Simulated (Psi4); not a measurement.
# C2F4 (tetrafluoroethylene): TPSS/def2-SVP

Aim: the vertical ionisation energy of C2F4 (tetrafluoroethylene) at TPSS/def2-SVP, from 2 runs. Input form: a Python script.

Program for the calculation: Psi4 1.11.

**Experimental background.**

Tetrafluoroethylene, C₂F₄: measured energies and geometry of the free molecule

These values for gaseous C₂F₄ come from reference works. Dissociative photoionization gives 0 K onsets of 13.717 ± 0.007 eV for CF₃⁺ + CF, 13.740 ± 0.01 eV for CF⁺ + CF₃ and 14.16 ± 0.04 eV for CF₂⁺ + CF₂ [1]. The first two channels differ only in which fragment carries the charge, so their separation of 0.023 eV is the difference between the ionization energies of CF and CF₃. The 0 K onset for CF⁺ + CF₂ + F is 17.39 ± 0.06 eV [1]. It lies 3.65 eV above that for CF⁺ + CF₃, which corresponds to the energy needed to remove F from CF₃. Loss of F from excited states, giving C₂F₃⁺, sets in at 15.88 ± 0.03 eV [1]; this onset is better taken as an upper limit to the ground-state reaction energy than as that energy itself.

The first ionization potential is 10.12 eV [2], close to the well-known adiabatic value. A vertical energy calculated at the neutral geometry lies higher, because the C=C bond lengthens on ionization.

The C–F bond length from gas electron diffraction is 1.319 Å [5]. The F–C–F angle is given as 112.4° [4] and as 114° [3]; the latter is an older, rounded value, and the former is preferred.

The compiled formation enthalpies are doubtful. They are −155.5 kcal/mol at 298.15 K and −154.68 kcal/mol at 0 K [7], and −650.6 kJ/mol [6], which is the 298.15 K value in other units and not independent support. All are old and not negative enough: the usual room-temperature value is now about −675 kJ/mol.

Sources

[1] a printed reference work, on dissociative photoionization thermochemistry of fluorinated ethenes
[2] a printed reference work, on ionization potentials of molecular species
[3] a printed reference work, on bond angles and electron pair repulsion in molecules
[4] a printed reference work, on molecular geometry and bond angles from electron pair domains
[5] a printed reference work, on gas-phase molecular structures of organic and organometallic molecules
[6] a printed reference work, on thermochemistry of gases and solids in plasma processing
[7] a printed reference work, on thermochemical properties of small carbon compounds

This is context; the session makes no direct comparison.

### Step 1. Starting point

C2F4 has 6 atoms, charge 0, and is taken as a singlet. As SMILES, `FC(F)=C(F)F`. The coordinates come from a PBE0-D4/def2-TZVP relaxation.

Bond lengths: F1–C2 1.310 Å, C2–F3 1.310 Å, C2–C4 1.320 Å, C4–F5 1.310 Å, C4–F6 1.310 Å. Angles: F1–C2–F3 113.3°, F1–C2–C4 123.4°, F3–C2–C4 123.4°, C2–C4–F5 123.4°, C2–C4–F6 123.4°, F5–C4–F6 113.3°.

### Step 2. The energy at TPSS/def2-SVP

run.py reads:

```python
import psi4

psi4.set_memory('1600 MB')
psi4.set_num_threads(1)
psi4.set_output_file('output.dat', False)

molecule = psi4.geometry("""
F      1.169200    -1.134500    -0.708000
C      0.202500    -0.640200     0.025700
F     -0.337500    -1.520600     0.832300
C     -0.188400     0.618800    -0.041100
F      0.351500     1.499300    -0.847600
F     -1.155200     1.113100     0.692600
symmetry c1
""")

psi4.set_options({
    'basis': 'def2-SVP',
    'puream': True,
    'scf_type': 'pk',
    'dft_radial_points': 99,
    'dft_spherical_points': 590,
})

energy_value, wavefunction = psi4.energy('TPSS', molecule=molecule, return_wfn=True)
print(f'TPSS energy: {energy_value:.10f} Eh')
```

Command:

```sh
$ python run.py
```

output.dat:

```text
Psi4 1.11 release

   => Loading Basis Set <=

    Name: DEF2-SVP
    Role: ORBITAL
    Keyword: BASIS

         ---------------------------------------------------------
                                   SCF
                              RKS Reference
                        1 Threads,   1525 MiB Core
         ---------------------------------------------------------

  ==> Geometry <==

    Molecular point group: c1
    Full point group: C1

    Geometry (in Angstrom), charge = 0, multiplicity = 1:

       Center              X                  Y                   Z               Mass
    ------------   -----------------  -----------------  -----------------  -----------------
         F            1.162187999233    -1.123818999617    -0.700318999617    18.998403162730
         C            0.195487999233    -0.629518999617     0.033381000383    12.000000000000
         F           -0.344512000767    -1.509918999617     0.839981000383    18.998403162730
         C           -0.195412000767     0.629481000383    -0.033418999617    12.000000000000
         F            0.344487999233     1.509981000383    -0.839918999617    18.998403162730
         F           -1.162212000767     1.123781000383     0.700281000383    18.998403162730

  Running in c1 symmetry.

  Rotational constants: A =      0.18518  B =      0.10854  C =      0.06843 [cm^-1]
  Rotational constants: A =   5551.58657  B =   3253.94692  C =   2051.50183 [MHz]
  Nuclear repulsion =  245.555220689731556

  Charge       = 0
  Multiplicity = 1
  Electrons    = 48
  Nalpha       = 24
  Nbeta        = 24

  ==> Algorithm <==

  SCF Algorithm Type is PK.
  DIIS enabled.
  MOM disabled.
  Fractional occupation disabled.
  Guess Type is SAD.
  Energy threshold   = 1.00e-06
  Density threshold  = 1.00e-06
  Integral threshold = 1.00e-12

  ==> Primary Basis <==

  Basis Set: DEF2-SVP
    Blend: DEF2-SVP
    Number of shells: 36
    Number of basis functions: 84
    Number of Cartesian functions: 90
    Spherical Harmonics?: true
    Max angular momentum: 2

  ==> DFT Potential <==

   => LibXC <=

    Version 7.1.2

   => Composite Functional: TPSS <=

    TPSS Meta-GGA XC Functional

    Deriv               =              1
    GGA                 =           TRUE
    Meta                =           TRUE

    Exchange Hybrid     =          FALSE
    MP2 Hybrid          =          FALSE

   => Exchange Functionals <=

    1.0000   XC_MGGA_X_TPSS

   => Correlation Functionals <=

    1.0000   XC_MGGA_C_TPSS

   => LibXC Density Thresholds  <==

    XC_MGGA_C_TPSS:  1.00E-15
    XC_MGGA_X_TPSS:  1.00E-15

   => Molecular Quadrature <=

    Radial Scheme          =       TREUTLER
    Pruning Scheme         =           NONE
    Nuclear Scheme         =       TREUTLER

    Blocking Scheme        =         OCTREE
    BS radius alpha        =              1
    Pruning alpha          =              1
    Radial Points          =             99
    Spherical Points       =            590
    Total Points           =         332854
    Total Blocks           =           2424
    Max Points             =            256
    Max Functions          =             81
    Weights Tolerance      =       1.00E-15

  ==> Integral Setup <==

  Using in-core PK algorithm.
   Calculation information:
      Number of atoms:                   6
      Number of AO shells:              36
      Number of primitives:             72
      Number of atomic orbitals:        90
      Number of basis functions:        84

      Integral cutoff                 1.00e-12
      Number of threads:                 1

  Performing in-core PK
  Using 12748470 doubles for integral storage.
  We computed 189240 shell quartets total.
  Whereas there are 222111 unique shell quartets.

  ==> DiskJK: Disk-Based J/K Matrices <==

    J tasked:                  Yes
    K tasked:                   No
    wK tasked:                  No
    Memory [MiB]:              379
    Schwarz Cutoff:          1E-12

  Cached 33.3% of DFT collocation blocks in 0.518 [GiB].

  Minimum eigenvalue in the overlap matrix is 1.9288316067E-03.
  Reciprocal condition number of the overlap matrix is 4.6084826032E-04.
    Using symmetric orthogonalization.

  ==> Pre-Iterations <==

  SCF Guess: Superposition of Atomic Densities via on-the-fly atomic UHF (no occupation information).

   -------------------------
    Irrep   Nso     Nmo
   -------------------------
     A         84      84
   -------------------------
    Total      84      84
   -------------------------

  ==> Iterations <==

                        Total Energy        Delta E     RMS |[F,P]|

   @RKS iter SAD:  -475.18641345956530   -4.75186e+02   0.00000e+00
   @RKS iter   1:  -475.12604523320203    6.03682e-02   4.91747e-03 ADIIS/DIIS
   @RKS iter   2:  -475.15533896007503   -2.92937e-02   3.92433e-03 ADIIS/DIIS
   @RKS iter   3:  -475.19115598838914   -3.58170e-02   7.75325e-04 ADIIS/DIIS
   @RKS iter   4:  -475.19243253554896   -1.27655e-03   2.63403e-04 ADIIS/DIIS
   @RKS iter   5:  -475.19261158456902   -1.79049e-04   1.24200e-05 DIIS
   @RKS iter   6:  -475.19261193449955   -3.49931e-07   1.19565e-06 DIIS
   @RKS iter   7:  -475.19261193676198   -2.26242e-09   3.72688e-07 DIIS
  Energy and wave function converged.

  ==> Post-Iterations <==

   Electrons on quadrature grid:
      Ntotal   =   47.9999996149 ; deviation = -3.851e-07

    Orbital Energies [Eh]
    ---------------------

    Doubly Occupied:

       1A    -24.468731     2A    -24.468574     3A    -24.468542
       4A    -24.468468     5A    -10.168417     6A    -10.167738
       7A     -1.215787     8A     -1.201237     9A     -1.157192
      10A     -1.145425    11A     -0.736658    12A     -0.598078
      13A     -0.562188    14A     -0.555686    15A     -0.514358
      16A     -0.503462    17A     -0.457077    18A     -0.427938
      19A     -0.402718    20A     -0.398031    21A     -0.394940
      22A     -0.392781    23A     -0.375390    24A     -0.217340

    Virtual:

      25A      0.004623    26A      0.041261    27A      0.099023
      28A      0.101555    29A      0.329034    30A      0.378833
      31A      0.379776    32A      0.412552    33A      0.435040
      34A      0.446574    35A      0.488652    36A      0.518165
      37A      0.541064    38A      0.676404    39A      1.030241
      40A      1.036310    41A      1.048621    42A      1.059611
      43A      1.106313    44A      1.122821    45A      1.192947
      46A      1.255712    47A      1.277354    48A      1.284416
      49A      1.333445    50A      1.383725    51A      1.393994
      52A      1.464570    53A      1.542104    54A      1.678868
      55A      1.704993    56A      1.778206    57A      1.778822
      58A      1.819486    59A      1.843193    60A      1.913792
      61A      1.990463    62A      2.099845    63A      2.357047
      64A      2.360421    65A      2.964566    66A      2.964654
      67A      2.970385    68A      2.972377    69A      2.973210
      70A      2.997278    71A      3.016850    72A      3.027104
      73A      3.031916    74A      3.171201    75A      3.182682
      76A      3.242942    77A      3.297706    78A      3.371327
      79A      3.445183    80A      3.671646    81A      3.682693
      82A      3.734353    83A      3.824901    84A      4.018647

    Final Occupation by Irrep:
              A
    DOCC [    24 ]
    NA   [    24 ]
    NB   [    24 ]

  @RKS Final Energy:  -475.19261193676198

   => Energetics <=

    Nuclear Repulsion Energy =            245.5552206897315557
    One-Electron Energy =               -1146.5026550574575595
    Two-Electron Energy =                 478.4939726736706689
    DFT Exchange-Correlation Energy =     -52.7391502427066428
    Empirical Dispersion Energy =           0.0000000000000000
    VV10 Nonlocal Energy =                  0.0000000000000000
    Total Energy =                       -475.1926119367619776

Computation Completed

Properties will be evaluated at   0.000000,   0.000000,   0.000000 [a0]

Properties computed using the SCF density matrix

 Multipole Moments:

 ------------------------------------------------------------------------------------
     Multipole            Electronic (a.u.)      Nuclear  (a.u.)        Total (a.u.)
 ------------------------------------------------------------------------------------

 L = 1.  Multiply by 2.5417464519 to convert [e a0] to [Debye]
 Dipole X            :          0.0000892            0.0000453            0.0001344
 Dipole Y            :          0.0000469           -0.0000226            0.0000243
 Dipole Z            :         -0.0001067           -0.0000226           -0.0001293
 Magnitude           :                                                    0.0001881

 ------------------------------------------------------------------------------------

	total time  =         22 seconds =       0.37 minutes
```

Standard output:

```text
TPSS energy: -475.1926119368 Eh
```

It took 23 s on 1 thread of Intel Xeon Platinum 8223CL at 3.00GHz (Skylake/Cascade Lake), shared host; peak memory 0.85 GiB.

[end of part 1 of 2]
